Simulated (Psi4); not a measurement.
# triplet AsH3: levels of theory compared

Aim: a comparison of 3 runs (UM06-L/cc-pVTZ, UPBE0/cc-pVTZ, UTPSS/cc-pVTZ) of triplet AsH3. 

The calculation is run with Psi4 1.11.

1 further run of the same task is left out (set aside as unsound or not needed).

**Experimental background.**

The values below, all compiled in reference works, refer to gaseous AsH₃ unless AsD₃ is named. The equilibrium As–H distance from microwave and infrared spectroscopy is 1.511 Å, with an equilibrium H–As–H angle of 92.1° [7]; this geometry is the direct counterpart of an optimised structure. Other compiled distances are 152 pm [6] and 1.5192 ± 0.002 Å, the latter being the lower end of a reported range [5]. Other values for the angle are 91.8° [8] and 91.6° [9]. A rotational constant of 3.723 cm⁻¹ is also listed [15], but it is an old value and lies below the usual B₀, near 3.75 cm⁻¹. The dipole moment is given as 0.22 D [13], which agrees with the usual value, and as 0.20 D [14], which is slightly low. The ⁷⁵As quadrupole coupling constant e²Qq is −160.1 ± 0.4 MHz in AsH₃ and −165.9 ± 0.4 MHz in AsD₃ [13]. Both are old values, and later work on AsH₃ gives a magnitude larger by roughly 2 to 3 MHz, well outside the quoted uncertainty.

The fundamentals of AsH₃ are listed as ν₁ = 2116, ν₂ = 905, ν₃ = 2123 and ν₄ = 1003 cm⁻¹ [13]. A second set, from infrared and Raman spectra of the gas, has ν₁ = 2122, ν₂ = 906 and ν₄ = 1005 cm⁻¹ [12]. For ν₁ the lower value is the closer to modern work, while both values of ν₄ are a few cm⁻¹ too high. For AsD₃ the fundamentals are ν₁ = 1523, ν₂ = 660, ν₃ = 1529 and ν₄ = 714 cm⁻¹ [13]. Anharmonicity matters most for the stretches: harmonic frequencies should lie above the observed ones by roughly 90 cm⁻¹ in AsH₃ and by about half as much in AsD₃. Ultraviolet photoelectron spectroscopy gives two sets of energies for ionisation from the 2a₁ orbital, which leaves the ion in its ²A₁ state. The adiabatic values are 9.89 ± 0.01 and 10.06 ± 0.03 eV, and the vertical ones 10.51 ± 0.01 and 10.58 ± 0.02 eV [11]. The adiabatic pair thus differs by 0.17 eV, far more than the stated uncertainties. For the ²E ion state the adiabatic and vertical energies are 11.9 ± 0.1 and 12.9 ± 0.1 eV [11]. The ultraviolet absorption of the neutral molecule has a maximum at 183 nm [10]. The enthalpy of formation from the elements at 298 K is 15.88 kcal/mol [1], also given as 15.9 kcal/mol [2]; at 0 K it is 17.70 kcal/mol [3]. The standard molar entropy at 298.15 K is 222.78 J/(mol K) [4]. The dissociation energy of the H₂As–H bond is listed as 319.2 kJ/mol [10], which is best read as a bond enthalpy near room temperature. A static well depth would be higher by roughly 20 kJ/mol, mainly because zero-point energy is lost when the bond breaks.

Sources

[1] a printed reference work, on standard thermochemical properties of inorganic compounds
[2] a printed reference work, on standard thermodynamic properties of elements and inorganic compounds
[3] a printed reference work, on standard thermochemical data for arsenic and barium compounds
[4] a printed reference work, on thermodynamic functions of common elements and compounds
[5] a printed reference work, on bonding and structure of organoarsenic and organoantimony compounds
[6] a printed reference work, on bonding and hybridisation in main-group hydrides
[7] a printed reference work, on gas-phase structures of small inorganic molecules
[8] a printed reference work, on bond lengths and angles of gas-phase molecules
[9] a printed reference work, on XH stretching frequencies of simple hydrides
[10] a printed reference work, on structure and properties of AH3 type molecules
[11] a printed reference work, on ultraviolet photoelectron ionization energies of small molecules
[12] a printed reference work, on spectroscopy and analysis of organoarsenic and related compounds
[13] a printed reference work, on properties of arsenic, antimony and bismuth trihydrides
[14] a printed reference work, on dipole moments and liquid properties of inorganic substances
[15] a printed reference work, on rotational constants and geometries of four-atomic molecules

The runs below aren't set against these values.

### Step 1. The molecule

AsH3 has 4 atoms, charge 0, and is taken as a triplet. As SMILES of the parent species, `[AsH3]`. The shape is that of a PBE0-D4/def2-TZVP optimisation. That shape belongs to the parent species and isn't relaxed for this state.

Bond lengths: As1–H2 1.522 Å, As1–H3 1.522 Å, As1–H4 1.522 Å. Angles: H2–As1–H3 92.0°, H2–As1–H4 92.0°, H3–As1–H4 92.0°.

### Step 2. A single-point energy at UM06-L/cc-pVTZ (run 1)

The input, calc.inp:

```
memory 1600 mb

molecule molecule1 {
  0 3
  As    -0.215800     0.487600    -0.346000
  H      0.349900     0.630300     1.059400
  H     -1.068000    -0.705500     0.061100
  H      0.933900    -0.412500    -0.774500
  symmetry c1
  no_reorient
  no_com
}

set {
  basis                cc-pVTZ
  reference            uks
  puream               true
  e_convergence        1e-09
  d_convergence        1e-08
  scf_type             pk
  dft_radial_points    99
  dft_spherical_points 590
  maxiter              100
}

result, w = energy("m06-l", return_wfn=True)
oeprop(w, "QUADRUPOLE", "LOWDIN_CHARGES", "DIPOLE")
```

Started as:

```
$ psi4 calc.inp calc.out -n 1
```

calc.out:

```text
[...]
  Running in c1 symmetry.
[...]
  Nuclear repulsion =   35.153177936618192
[...]
  Multiplicity = 3
[...]
  Nalpha       = 19
  Nbeta        = 17
[...]
    Number of basis functions: 85
[...]
   @UKS iter   1: -2236.45483896351379   -1.86818e+00   2.38676e-02 ADIIS/DIIS
[...]
   @UKS iter  19: -2237.41884500314563   -5.00222e-12   3.27868e-09 DIIS
[...]
   @S^2 Observed:                2.005099159E+00
[...]
    Orbital Energies [Eh]
    ---------------------
    Alpha Occupied:
       1A   -425.211287     2A    -53.767551     3A    -47.952081
       4A    -47.950355     5A    -47.948648     6A     -7.036473
       7A     -5.045651     8A     -5.041402     9A     -5.034655
      10A     -1.598261    11A     -1.598116    12A     -1.593155
      13A     -1.589495    14A     -1.588572    15A     -0.636657
      16A     -0.369239    17A     -0.367419    18A     -0.322691
      19A     -0.050626
    Alpha Virtual:
      20A     -0.026127    21A      0.023974    22A      0.180959
      23A      0.186710    24A      0.196019    25A      0.201982
[...]
  @UKS Final Energy: -2237.41884500314563
   => Energetics <=
    Nuclear Repulsion Energy =             35.1531779366181922
    One-Electron Energy =               -3184.9358179167547860
    Two-Electron Energy =                 996.4835396487162598
    DFT Exchange-Correlation Energy =     -84.1197446717254280
    Empirical Dispersion Energy =           0.0000000000000000
    VV10 Nonlocal Energy =                  0.0000000000000000
    Total Energy =                      -2237.4188450031456341
[...]
 Multipole Moments:
 ------------------------------------------------------------------------------------
     Multipole            Electronic (a.u.)      Nuclear  (a.u.)        Total (a.u.)
 ------------------------------------------------------------------------------------
 L = 1.  Multiply by 2.5417464519 to convert [e a0] to [Debye]
 Dipole X            :         13.0095298          -13.0496927           -0.0401629
 Dipole Y            :        -29.4583926           29.4855857            0.0271931
 Dipole Z            :         20.8948906          -20.9230477           -0.0281571
 Magnitude           :                                                    0.0560834
 L = 2.  Multiply by 1.3450342976 to convert [e a0^2] to [Debye ang]
 Quadrupole XX       :        -29.1698491           13.1130263          -16.0568228
 Quadrupole XY       :         11.2307274          -10.2975669            0.9331605
[...]
```

Wall time 73 s (1 thread of Intel Xeon Platinum 8259CL at 2.50GHz (Skylake/Cascade Lake), shared host); peak memory 1.8 GiB.

### Step 3. The energy at UPBE0/cc-pVTZ (run 2)

The input, ash3.py:

```python
import psi4

psi4.set_memory(1600000000)
psi4.set_num_threads(1)
psi4.core.set_output_file('run.log', False)

m = psi4.geometry("""
0 3
As
H 1 1.521686
H 1 1.521665 2 91.98507
H 1 1.52171 3 91.98753 2 92.058
symmetry c1
""")

options = {'basis': 'cc-pVTZ', 'reference': 'uks', 'puream': True, 'e_convergence': 1e-09, 'd_convergence': 1e-08, 'scf_type': 'pk', 'dft_radial_points': 99, 'dft_spherical_points': 590, 'maxiter': 100}
psi4.set_options(options)

e, wfn = psi4.energy("pbe0", return_wfn=True)
print(f'pbe0 energy: {e:.10f} Eh')
for k, v in sorted(psi4.core.scalar_variables().items()):
    print(f'{k:45s} {v:18.10f}')
```

Started as:

```
$ python ash3.py
```

run.log:

```text
[...]
  Running in c1 symmetry.
[...]
  Nuclear repulsion =   35.153178369028240
[...]
  Multiplicity = 3
[...]
  Nalpha       = 19
  Nbeta        = 17
[...]
    Number of basis functions: 85
[...]
   @UKS iter   1: -2236.29123395908982   -2.01542e+00   2.32975e-02 DIIS/ADIIS
[...]
   @UKS iter  27: -2237.21110286665589   -9.09495e-13   5.79816e-10 DIIS
[...]
   @S^2 Observed:                2.006493419E+00
[...]
    Orbital Energies [Eh]
    ---------------------
    Alpha Occupied:
       1A   -426.281294     2A    -54.030196     3A    -48.278514
       4A    -48.276411     5A    -48.275095     6A     -7.114000
       7A     -5.158377     8A     -5.152480     9A     -5.147512
      10A     -1.719323    11A     -1.718686    12A     -1.716119
      13A     -1.710049    14A     -1.709109    15A     -0.696100
      16A     -0.409472    17A     -0.408785    18A     -0.366714
      19A     -0.084382
    Alpha Virtual:
      20A     -0.013771    21A      0.017662    22A      0.169408
      23A      0.170485    24A      0.174547    25A      0.208230
[...]
  @UKS Final Energy: -2237.21110286665589
   => Energetics <=
    Nuclear Repulsion Energy =             35.1531783690282396
    One-Electron Energy =               -3184.6299583359068492
    Two-Electron Energy =                 975.5271019746488719
    DFT Exchange-Correlation Energy =     -63.2614248744262184
    Empirical Dispersion Energy =           0.0000000000000000
    VV10 Nonlocal Energy =                  0.0000000000000000
    Total Energy =                      -2237.2111028666558923
[...]
 Multipole Moments:
 ------------------------------------------------------------------------------------
     Multipole            Electronic (a.u.)      Nuclear  (a.u.)        Total (a.u.)
 ------------------------------------------------------------------------------------
 L = 1.  Multiply by 2.5417464519 to convert [e a0] to [Debye]
 Dipole X            :          1.5697042           -1.5351645            0.0345397
 Dipole Y            :         -1.4693930            1.4809244            0.0115314
 Dipole Z            :         -1.4641728            1.4305289           -0.0336438
 Magnitude           :                                                    0.0495769
[...]
```

On the terminal:

```text
pbe0 energy: -2237.2111028667 Eh
CURRENT ENERGY                                  -2237.2111028667
CURRENT REFERENCE ENERGY                        -2237.2111028667
DD SOLVATION ENERGY                                 0.0000000000
DFT FUNCTIONAL TOTAL ENERGY                     -2237.2111028667
DFT TOTAL ENERGY                                -2237.2111028667
DFT VV10 ENERGY                                     0.0000000000
DFT XC ENERGY                                     -63.2614248744
GRID ELECTRONS ALPHA                               19.0000000351
GRID ELECTRONS BETA                                17.0000000584
GRID ELECTRONS TOTAL                               36.0000000936
NUCLEAR REPULSION ENERGY                           35.1531783690
ONE-ELECTRON ENERGY                             -3184.6299583359
PCM POLARIZATION ENERGY                             0.0000000000
PE ENERGY                                           0.0000000000
SCF ITERATION ENERGY                            -2237.2111028667
SCF ITERATIONS                                     27.0000000000
SCF TOTAL ENERGY                                -2237.2111028667
TWO-ELECTRON ENERGY                               975.5271019746
XC GRID RADIAL POINTS                              99.0000000000
XC GRID SPHERICAL POINTS                          590.0000000000
XC GRID TOTAL POINTS                           223852.0000000000
```

Run time: 53 s. Hardware: 1 thread of Intel Xeon Platinum 8259CL at 2.50GHz (Skylake/Cascade Lake), shared host; peak memory 1.7 GiB.

### Step 4. A single-point energy at UTPSS/cc-pVTZ (run 3)

The input, ash3.py:

```python
import psi4

psi4.set_memory(1600000000)
psi4.set_num_threads(1)
psi4.core.set_output_file('ash3.out', False)

geom = psi4.geometry("""
0 3
As    -0.40780290     0.92143046    -0.65384524
H      0.66121517     1.19109438     2.00197586
H     -2.01822750    -1.33320178     0.11546227
H      1.76481523    -0.77951203    -1.46359288
units au
symmetry c1
no_reorient
no_com
""")

options = {'basis': 'cc-pVTZ', 'reference': 'uks', 'puream': True, 'e_convergence': 1e-09, 'd_convergence': 1e-08, 'scf_type': 'pk', 'dft_radial_points': 99, 'dft_spherical_points': 590, 'maxiter': 100}
psi4.set_options(options)

e_tot, wfn = psi4.energy("TPSS", return_wfn=True)
psi4.oeprop(wfn, "WIBERG_LOWDIN_INDICES", "DIPOLE", "MAYER_INDICES", title="TPSS")
print(f'TPSS energy: {e_tot:.10f} Eh')
for k, v in sorted(psi4.core.scalar_variables().items()):
    print(f'{k:45s} {v:18.10f}')
```

Started as:

```
$ python ash3.py
```

ash3.out:

```text
[...]
  Running in c1 symmetry.
[...]
  Nuclear repulsion =   35.153177912119602
[...]
  Multiplicity = 3
[...]
  Nalpha       = 19
  Nbeta        = 17
[...]
    Number of basis functions: 85
[...]
   @UKS iter   1: -2236.43969773047957   -1.71817e+00   2.42781e-02 ADIIS/DIIS
[...]
   @UKS iter  21: -2237.44718421503285   -4.72937e-11   9.73828e-09 DIIS
[...]
   @S^2 Observed:                2.006449504E+00
[...]
    Orbital Energies [Eh]
    ---------------------
    Alpha Occupied:
       1A   -424.851331     2A    -53.378415     3A    -47.685055
       4A    -47.683278     5A    -47.681322     6A     -6.844101
       7A     -4.921655     8A     -4.916500     9A     -4.910129
      10A     -1.563143    11A     -1.562791    12A     -1.558498
      13A     -1.553661    14A     -1.552812    15A     -0.629718
      16A     -0.366458    17A     -0.364394    18A     -0.324089
      19A     -0.056571
    Alpha Virtual:
      20A     -0.042214    21A     -0.003239    22A      0.150438
      23A      0.151086    24A      0.155462    25A      0.182316
[...]
  @UKS Final Energy: -2237.44718421503285
   => Energetics <=
    Nuclear Repulsion Energy =             35.1531779121196024
    One-Electron Energy =               -3183.9699439736227760
    Two-Electron Energy =                 995.4373629253520903
    DFT Exchange-Correlation Energy =     -84.0677810788817368
    Empirical Dispersion Energy =           0.0000000000000000
    VV10 Nonlocal Energy =                  0.0000000000000000
    Total Energy =                      -2237.4471842150328484
[...]
 Multipole Moments:
 ------------------------------------------------------------------------------------
     Multipole            Electronic (a.u.)      Nuclear  (a.u.)        Total (a.u.)
 ------------------------------------------------------------------------------------
 L = 1.  Multiply by 2.5417464519 to convert [e a0] to [Debye]
 Dipole X            :         13.0067661          -13.0496928           -0.0429267
 Dipole Y            :        -29.4656782           29.4855857            0.0199076
 Dipole Z            :         20.8981111          -20.9230477           -0.0249366
 Magnitude           :                                                    0.0534869
[...]
```

On the terminal:

```text
TPSS energy: -2237.4471842150 Eh
CURRENT ENERGY                                  -2237.4471842150
CURRENT REFERENCE ENERGY                        -2237.4471842150
DD SOLVATION ENERGY                                 0.0000000000
DFT FUNCTIONAL TOTAL ENERGY                     -2237.4471842150
DFT TOTAL ENERGY                                -2237.4471842150
DFT VV10 ENERGY                                     0.0000000000
DFT XC ENERGY                                     -84.0677810789
GRID ELECTRONS ALPHA                               19.0000000323
GRID ELECTRONS BETA                                17.0000000555
GRID ELECTRONS TOTAL                               36.0000000879
NUCLEAR REPULSION ENERGY                           35.1531779121
ONE-ELECTRON ENERGY                             -3183.9699439736
PCM POLARIZATION ENERGY                             0.0000000000
PE ENERGY                                           0.0000000000
SCF ITERATION ENERGY                            -2237.4471842150
SCF ITERATIONS                                     21.0000000000
SCF TOTAL ENERGY                                -2237.4471842150
TWO-ELECTRON ENERGY                               995.4373629254
XC GRID RADIAL POINTS                              99.0000000000
XC GRID SPHERICAL POINTS                          590.0000000000
XC GRID TOTAL POINTS                           223848.0000000000
```

It took 99 s on 1 thread of Intel Xeon Platinum 8259CL at 2.50GHz (Skylake/Cascade Lake), shared host; peak memory 1.8 GiB.

### Step 5. The series

| run | level | energy (Eh) | dipole moment (D) | HOMO energy (eV) | ⟨S²⟩ | wall time |
| --- | --- | --- | --- | --- | --- | --- |
| 1 | UM06-L/cc-pVTZ | -2237.418845 | 0.14 | -1.38 | 2.005 | 73 s |
| 2 | UPBE0/cc-pVTZ | -2237.211103 | 0.13 | -2.30 | 2.006 | 53 s |
| 3 | UTPSS/cc-pVTZ | -2237.447184 | 0.14 | -1.54 | 2.006 | 99 s |

### Step 6. Outcome

```
                                 quantity           value
                      run 3: total energy  -2237.44718 Eh
                     run 3: dipole moment          0.14 D
run 3: HOMO energy (highest over α and β)        -1.54 eV
                              run 3: ⟨S²⟩           2.006
```

What this shows: The dipole moment (its size) runs from 0.13 D (UPBE0/cc-pVTZ) to 0.14 D (UM06-L/cc-pVTZ). Totals of different functionals can't be ranked against each other. All runs together took 3.8 min, the longest 99 s.
